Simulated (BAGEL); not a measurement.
# GaCl (SMILES [Cl][Ga]): HF/3-21G (density fitting with cc-pvqz-jkfit)

What is the energy change on altering one bond length of GaCl at HF/3-21G (density fitting with cc-pvqz-jkfit)? 

The calculation is run with BAGEL 1.2.2.

10 further runs of the same task are left out: 7 that didn't finish, 3 set aside as unsound or not needed.

**What is known from experiment.**

Q: How long is the bond?
A: Electronic spectroscopy of the gaseous diatomic gives an equilibrium length r_e of 2.2017 Å for ⁶⁹Ga³⁵Cl in its ¹Σ ground state, as compiled in a reference work [1].

Q: What is the vibrational frequency?
A: The compiled harmonic wavenumber ω_e is 365.3 cm⁻¹ for the same isotopologue and state, also from electronic spectroscopy [1]. It is the harmonic constant, not the observed fundamental.

Q: How strong is the bond?
A: The compiled dissociation energy D₀ of ⁶⁹Ga³⁵Cl is 475 kJ/mol [1]. An older compilation gives 4.9 eV [2], which is the same within rounding. A well depth calculated without spin-orbit coupling should lie above D₀ by roughly 12 kJ/mol, about 2 from zero-point energy and 10 from the spin-orbit lowering of the separated atoms.

Q: Where does the molecule absorb in the ultraviolet?
A: Molecular absorption spectrometry of the gas uses a band at 248.2 nm [2].

Q: What are the nuclear quadrupole couplings?
A: For gallium, a compiled microwave value of e²Qq is −84.7 MHz [3]; a second compilation lists the same magnitude, without the sign, for ⁶⁹Ga [4]. It is an old value and outdated: later work gives a larger magnitude, roughly 92 MHz. For chlorine, the compiled microwave value is −20 MHz [3], also old and doubtful, since later work gives a smaller magnitude.

Sources

[1] a printed reference work, on Group 13 diatomic hydrides and halides
[2] a printed reference work, on molecular absorption spectrometry of diatomic metal halides
[3] a printed reference work, on nuclear quadrupole coupling in group III compounds
[4] a printed reference work, on nuclear quadrupole resonance data for metal compounds

This is context; the session makes no direct comparison.

**1. The system as given**

GaCl has 2 atoms, charge 0, and is taken as a singlet. SMILES: `[Cl][Ga]`. The shape is that of a PBE0-D4/def2-TZVP optimisation.

Bond lengths: Cl1–Ga2 2.216 Å.

**2. A single-point energy at HF/3-21G (density fitting with cc-pvqz-jkfit)**

Contents of hf.json:

```json
{ "bagel" : [

{
  "title" : "molecule",
  "basis" : "3-21g",
  "df_basis" : "cc-pvqz-jkfit",
  "angstrom" : true,
  "geometry" : [
    { "atom" : "Cl", "xyz" : [    0.000000,    0.000000,   -0.023560 ] },
    { "atom" : "Ga", "xyz" : [    0.000000,    0.000000,    2.192160 ] }
  ]
},
{ "title" : "hf" },
{ "title" : "print", "file" : "orbitals.molden", "orbitals" : true }

]}
```

Command:

```bash
$ BAGEL_NUM_THREADS=1 BAGEL hf.json > hf.out
```

Output:

```text
* using 1 threads per process

  ===============================================================
  ===============================================================

  *** Geometry ***

  { "atom" : "Cl", "xyz" : [      0.000000,      0.000000,     -0.044522 ] },
  { "atom" : "Ga", "xyz" : [      0.000000,      0.000000,      4.142582 ] },

  Number of auxiliary basis functions:      366

  Since a DF basis is specified, we compute 2- and 3-index integrals:
    o Being stored without compression. Storage requirement is 0.004 GB

  Number of basis functions:       35
  Number of electrons      :       48

    * METHOD: MOLECULE                             0.07

  *** RHF ***

  === Nuclear Repulsion ===
   125.8626496232

      * DIIS with orbital gradients will be used.

  === RHF iteration (3-21g) ===
      0      -2371.15703491          0.01139674           0.02
      1      -2371.19457895          0.00505976           0.02
      2      -2371.20125390          0.00055495           0.02
      3      -2371.20148854          0.00012853           0.02
      4      -2371.20149937          0.00003365           0.02
      5      -2371.20149999          0.00000346           0.02
      6      -2371.20149999          0.00000062           0.02
      7      -2371.20149999          0.00000012           0.02
      8      -2371.20149999          0.00000002           0.02
      9      -2371.20149999          0.00000000           0.02
    * SCF iteration converged.

    * Permanent dipole moment:
           (   -0.000000,     0.000000,    -1.301874) a.u.

    * METHOD: HF                                   0.23

    * METHOD: PRINT                                0.00

  ===============================================================
```

Wall time 0.46 s (1 thread of Arm Neoverse V2, shared host); peak memory 0.14 GiB.

**3. The distorted shape**

Contents of input.json:

```json
{ "bagel" : [

{
  "title" : "molecule",
  "basis" : "3-21g",
  "df_basis" : "cc-pvqz-jkfit",
  "angstrom" : true,
  "geometry" : [
    { "atom" : "Cl", "xyz" : [       0.000000,       0.000000,      -1.796140 ] },
    { "atom" : "Ga", "xyz" : [       0.000000,       0.000000,       2.192160 ] }
  ]
},

{
  "title" : "hf"
},

{
  "title" : "print",
  "file" : "orbitals.molden",
  "orbitals" : true
}

]}
```

Command:

```bash
$ BAGEL_NUM_THREADS=1 BAGEL input.json > input.out
```

Output:

```text
* using 1 threads per process

  ===============================================================
  ===============================================================

  *** Geometry ***

  { "atom" : "Cl", "xyz" : [      0.000000,      0.000000,     -3.394213 ] },
  { "atom" : "Ga", "xyz" : [      0.000000,      0.000000,      4.142582 ] },

  Number of auxiliary basis functions:      366

  Since a DF basis is specified, we compute 2- and 3-index integrals:
    o Being stored without compression. Storage requirement is 0.004 GB

  Number of basis functions:       35
  Number of electrons      :       48

    * METHOD: MOLECULE                             0.07

  *** RHF ***

  === Nuclear Repulsion ===
    69.9236241063

      * DIIS with orbital gradients will be used.

  === RHF iteration (3-21g) ===
      0      -2371.03953739          0.01131446           0.02
      1      -2371.09258405          0.00456648           0.02
      2      -2371.10063081          0.00068746           0.02
      3      -2371.10095097          0.00021008           0.02
      4      -2371.10099504          0.00007498           0.02
      5      -2371.10100158          0.00001364           0.02
      6      -2371.10100175          0.00000281           0.02
      7      -2371.10100176          0.00000031           0.02
      8      -2371.10100176          0.00000010           0.02
      9      -2371.10100176          0.00000001           0.02
    * SCF iteration converged.

    * Permanent dipole moment:
           (    0.000000,     0.000000,    -5.995670) a.u.

    * METHOD: HF                                   0.23

    * METHOD: PRINT                                0.00

  ===============================================================
```

Wall time 0.46 s (1 thread of Arm Neoverse V2, shared host); peak memory 0.14 GiB.

**4. Summary of results**

At HF/3-21G (density fitting with cc-pvqz-jkfit):

| quantity | value |
| --- | --- |
| first shape: total energy | -2371.20150 Eh |
| first shape: dipole moment | 3.31 D |
| first shape: HOMO energy | -9.43 eV |
| first shape: LUMO energy | 0.71 eV |
| first shape: HOMO–LUMO gap | 10.14 eV |
| distorted shape: total energy | -2371.10100 Eh |
| distorted shape: dipole moment | 15.24 D |
| distorted shape: HOMO energy | -7.70 eV |
| distorted shape: LUMO energy | -1.31 eV |
| distorted shape: HOMO–LUMO gap | 6.39 eV |
| energy change with the Cl1–Ga2 bond stretched from 2.216 to 3.988 Å | 2.735 eV |

With the Cl1–Ga2 bond stretched from 2.216 to 3.988 Å the energy rises by 2.73 eV (264 kJ/mol). The first shape isn't relaxed at this level, so the change isn't measured from a minimum.
